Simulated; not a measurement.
**K2: energies up the ladder**

Wanted for K2: energies up the ladder.

Program: an electronic-structure code. Level of theory: the levels named in each step. These are calculated values, not measurements.

12 further runs of the same task are left out: 12 for a known fault of the program.

**What was measured.**

Measured properties of the free K$_2$ molecule

Q: How strongly is the gas-phase dimer bound?
A: Compiled values of the bond dissociation energy are $53$ kJ/mol [1], $53.6 \pm 4.2$ kJ/mol [3] and $57$ kJ/mol [2]. The last is high against the usual value of about $53$ kJ/mol, though it lies within the uncertainty quoted in [3].

Q: How much energy does it take to ionize the molecule?
A: Reference works give the first ionization energy as $4.06$ eV [4], $4.064$ eV for the ground state [5], and $392$ kJ/mol [1]. The three agree within rounding, but compilations may draw on the same measurement, so this need not be independent confirmation.

Q: How long is the bond?
A: The compiled equilibrium distances are $3.92$ Å [5] and $3.91$ Å, the latter from band spectra [7]. Both are older values; the modern value is about $3.905$ Å and is the better one to compare with a calculation.

Q: What is the stretching frequency?
A: The compiled harmonic constant is $92.09$ cm$^{-1}$ [5]. It can be compared directly with a computed harmonic frequency, whereas the observed fundamental lies lower by roughly $0.6$ cm$^{-1}$ because of anharmonicity.

Q: How polarizable is the molecule?
A: A compiled value for the average dipole polarizability of the ground state is $61 \times 10^{-24}$ cm$^3$ [6]. This is an old beam result and probably too low: later measurements give roughly $70$ to $80 \times 10^{-24}$ cm$^3$.

Sources

[1] a printed reference work, on bond dissociation and ionization energies of small molecules
[2] a printed reference work, on melting points, boiling points and bond dissociation energies
[3] a printed reference work, on dissociation energies of small intermetallic molecules
[4] a printed reference work, on ionic radii, ionisation potentials and electron affinities
[5] a printed reference work, on atomic polarizabilities and spectroscopic constants of diatomic molecules
[6] a printed reference work, on average electric dipole polarizabilities of molecules
[7] a printed reference work, on interatomic potentials and constants of diatomic molecules

The values used for the comparison:

From a printed reference work, data compilation, original work of 1985, for the gas of K2: ionisation energy 4.0637 ± 0.0002 eV.

The runs below are set against these values where they give the same quantity.

### Step 1. Starting point

Bond lengths: K1–K2 4.010 Å.

As a file:

```xyz
2

K     0.0000    0.0000   -0.3098
K     0.0000    0.0000    3.7004
```

### Step 2. Single point, wB97M-V/def2-TZVPP

The input, input.yaml:

```yaml
crystal:
  periodic: [false, false, false]
  atoms:
    - { symbol: K, position_ang: [0.0, 0.0, -0.3097706] }
    - { symbol: K, position_ang: [0.0, 0.0, 3.7003606] }
basis:
  gaussian: { orbitals: def2-TZVPP }
hamiltonian:
  xc: { name: wB97M-V }
```

Run with:

```console
$ dft run input.yaml --threads 2 --pin off --max-ram 5120MiB --backend cpu --events-out ev --progress --plain --runs-dir out
```

The log of the run:

```text
Warning: RAYON_NUM_THREADS=2 ignored (pool sized by the plan → 2); use --threads N
Engine: dft, x86_64-unknown-linux-gnu
Functional definition: wB97M-V
  parameter omega = 0.3/bohr
  parameter cx = 0.15
  parameter cx01 = 1.007
  parameter cx10 = 0.259
  parameter css00 = 0.443
  parameter css04 = -1.437
  parameter css10 = -4.535
  parameter css20 = -3.390
  parameter css43 = 4.278
  parameter cos00 = 1.000
  parameter cos10 = 1.358
  parameter cos20 = 2.924
  parameter cos21 = -8.812
  parameter cos60 = -1.390
  parameter cos61 = 9.142
  parameter b = 6.0
  parameter c = 0.01
  gx(w, u) = 1 - cx + cx01*u + cx10*w
  gss(w, u) = css00 + css04*u^4 + css10*w + css20*w^2 + css43*w^4*u^3
  gos(w, u) = cos00 + cos10*w + (cos20 + cos21*u)*w^2 + (cos60 + cos61*u)*w^6
  exchange = spin_sum(e_x_unif_sr(omega)*gx(b97_w, b97_u_x)) + cx*exact_x_sr(omega) + exact_x_lr(omega)
  correlation = spin_sum(e_c_pw_mod_same_spin*gss(b97_w, b97_u_same))
      + integral(e_c_pw_mod_opposite_spin*gos(b97_w_opposite, b97_u_opposite)) + vv10(b, c)
650 factors; their error is unknown
202 factors; integrals over basis functions are off by at most 4.4e-5 eV
mean field evaluation 1: about -32647.5346 eV, gradient 3.5e0 eV
mean field evaluation 2: about -32647.5822 eV, gradient 1.5e0 eV
mean field evaluation 4: about -32647.5920 eV, gradient 4.9e-2 eV
mean field evaluation 8: about -32647.6870 eV, gradient 3.9e-3 eV
mean field -32647.68699338 eV, -1199.7803676095 hartree, gradient 1.7e-5 eV, S^2 0.000000; 0 other end points of the search recorded, 0 dependent functions left out
reference -32647.68704160 eV, -1199.7803693816 hartree; 19, 19 occupied and 47, 47 virtual orbitals, 650 factors
Total energy: -32647.68704160 eV, -1199.7803693816 hartree
```

It took 1.9 s on 2 threads of Intel Xeon 6975P-C (Granite Rapids), shared host; peak memory 0.25 GiB.

### Step 3. Single point, B2PLYP/def2-TZVPP

input.yaml: that of step 2 with these lines changed.

```diff
@@ -8,2 +8,2 @@
 hamiltonian:
-  xc: { name: wB97M-V }
+  xc: { name: B2PLYP }
```

Run with:

```console
$ dft run input.yaml --threads 2 --pin off --max-ram 5120MiB --backend cpu --events-out ev --progress --plain --runs-dir out
```

The log of the run, shortened:

```text
Warning: RAYON_NUM_THREADS=2 ignored (pool sized by the plan → 2); use --threads N
[...]
Functional definition: B2PLYP
[...]
648 factors; integrals over basis functions are off by at most 5.1e-4 eV
[...]
mean field -32638.15233290 eV, -1199.4299752999 hartree, gradient 6.0e-6 eV, S^2 0.000000; 0 other end points of the search recorded, 0 dependent functions left out
10 core orbitals not correlated: weight in the atoms' cores, before any rotation towards them, 1.000 or more for the frozen orbitals, at most 0.000 for the correlated occupied ones
reference -32638.15244397 eV, -1199.4299793816 hartree; 9, 9 occupied and 47, 47 virtual orbitals, 648 factors
second order -10.96442486 eV of doubles, -0.00000000 eV of singles
Total energy: -32641.11283868 eV, -1199.5387718807 hartree
```

Wall time 0.85 s (2 threads of Intel Xeon 6975P-C (Granite Rapids), shared host); peak memory 0.14 GiB.

### Step 4. Single point, LDA/def2-TZVPP

input.yaml: that of step 3 with these lines changed.

```diff
@@ -8,2 +8,2 @@
 hamiltonian:
-  xc: { name: B2PLYP }
+  xc: lda
```

Run with:

```console
$ dft run input.yaml --threads 2 --pin off --max-ram 5120MiB --backend cpu --events-out ev --progress --plain --runs-dir out
```

The log of the run:

```text
Warning: RAYON_NUM_THREADS=2 ignored (pool sized by the plan → 2); use --threads N
[... 1 set-up line as earlier in the session ...]
Functional definition: SPW92
  exchange = slater_x
  correlation = pw_c
650 factors; their error is unknown
mean field evaluation 1: about -32554.5688 eV, gradient 7.3e0 eV
mean field evaluation 2: about -32554.4188 eV, gradient 1.1e1 eV
mean field evaluation 4: about -32554.8614 eV, gradient 8.3e-2 eV
mean field evaluation 8: about -32554.8365 eV, gradient 4.1e-4 eV
mean field -32554.83648982 eV, -1196.3681745401 hartree, gradient 1.6e-5 eV, S^2 0.000000; 0 other end points of the search recorded, 0 dependent functions left out
reference -32554.83652794 eV, -1196.3681759410 hartree; 19, 19 occupied and 47, 47 virtual orbitals, 650 factors
Total energy: -32554.83652794 eV, -1196.3681759410 hartree
```

Wall time 0.28 s (2 threads of Intel Xeon 6975P-C (Granite Rapids), shared host); peak memory 0.12 GiB.

### Step 5. The cation of multiplicity 2 at the same geometry, wB97M-V/def2-TZVPP

input.yaml: that of step 4 with these lines changed.

```diff
@@ -5,2 +5,6 @@
     - { symbol: K, position_ang: [0.0, 0.0, 3.7003606] }
+magnetization:
+  spin_polarized: true
+  initial_magnetization: 1
+total_charge: 1
 basis:
@@ -8,2 +12,2 @@
 hamiltonian:
-  xc: lda
+  xc: { name: wB97M-V }
```

Run with:

```console
$ dft run input.yaml --threads 2 --pin off --max-ram 5120MiB --backend cpu --events-out ev --progress --plain --runs-dir out
```

The log of the run, shortened:

```text
Warning: RAYON_NUM_THREADS=2 ignored (pool sized by the plan → 2); use --threads N
[...]
[... 1 set-up line as earlier in the session ...]
[...]
  gx(w, u) = 1 - cx + cx01*u + cx10*w
  gss(w, u) = css00 + css04*u^4 + css10*w + css20*w^2 + css43*w^4*u^3
  gos(w, u) = cos00 + cos10*w + (cos20 + cos21*u)*w^2 + (cos60 + cos61*u)*w^6
[...]
      + integral(e_c_pw_mod_opposite_spin*gos(b97_w_opposite, b97_u_opposite)) + vv10(b, c)
648 factors; integrals over basis functions are off by at most 5.1e-4 eV
202 factors; integrals over basis functions are off by at most 4.4e-5 eV
[...]
mean field -32643.56380084 eV, -1199.6288430785 hartree, gradient 1.6e-5 eV, S^2 0.750129; 0 other end points of the search recorded, 0 dependent functions left out
reference -32643.56384334 eV, -1199.6288446403 hartree; 19, 18 occupied and 47, 48 virtual orbitals, 648 factors
Total energy: -32643.56384334 eV, -1199.6288446403 hartree
```

Wall time 3.8 s (2 threads of Intel Xeon 6975P-C (Granite Rapids), shared host); peak memory 0.44 GiB.

### Step 6. The cation of multiplicity 2 at the same geometry, B2PLYP/def2-TZVPP

input.yaml: that of step 5 with these lines changed.

```diff
@@ -12,2 +12,2 @@
 hamiltonian:
-  xc: { name: wB97M-V }
+  xc: { name: B2PLYP }
```

Run with:

```console
$ dft run input.yaml --threads 2 --pin off --max-ram 5120MiB --backend cpu --events-out ev --progress --plain --runs-dir out
```

The log of the run, shortened:

```text
Warning: RAYON_NUM_THREADS=2 ignored (pool sized by the plan → 2); use --threads N
[...]
[... 1 set-up line as earlier in the session ...]
[...]
648 factors; integrals over basis functions are off by at most 5.1e-4 eV
[...]
mean field -32634.32143085 eV, -1199.2891922461 hartree, gradient 1.2e-6 eV, S^2 0.750056; 0 other end points of the search recorded, 0 dependent functions left out
10 core orbitals not correlated: weight in the atoms' cores, before any rotation towards them, 1.000 or more for the frozen orbitals, at most 0.000 for the correlated occupied ones
reference -32634.32155272 eV, -1199.2891967247 hartree; 9, 8 occupied and 47, 48 virtual orbitals, 648 factors
second order -10.02596583 eV of doubles, -0.00000000 eV of singles
Total energy: -32637.02856349 eV, -1199.3886775358 hartree
```

Run time: 1.2 s. Hardware: 2 threads of Intel Xeon 6975P-C (Granite Rapids), shared host; peak memory 0.19 GiB.

### Step 7. Vertical ionisation energy

```
             level  vertical ionisation energy (eV)  from B2PLYP/def2-TZVPP (eV)  CPU time of both
wB97M-V/def2-TZVPP                            4.123                       +0.039              11 s
 B2PLYP/def2-TZVPP                            4.084                       +0.000             3.9 s
```

### Step 8. Results

| quantity | value |
| --- | --- |
| vertical ionisation energy, B2PLYP/def2-TZVPP | 4.084 eV |

Against the measured ionisation energy of K2, 4.0637 eV (a printed reference work, data compilation, original work of 1985), the calculated 4.08 eV is off by +0.02 eV. The calculated value is vertical, without zero-point energy; a measured adiabatic one lies lower.
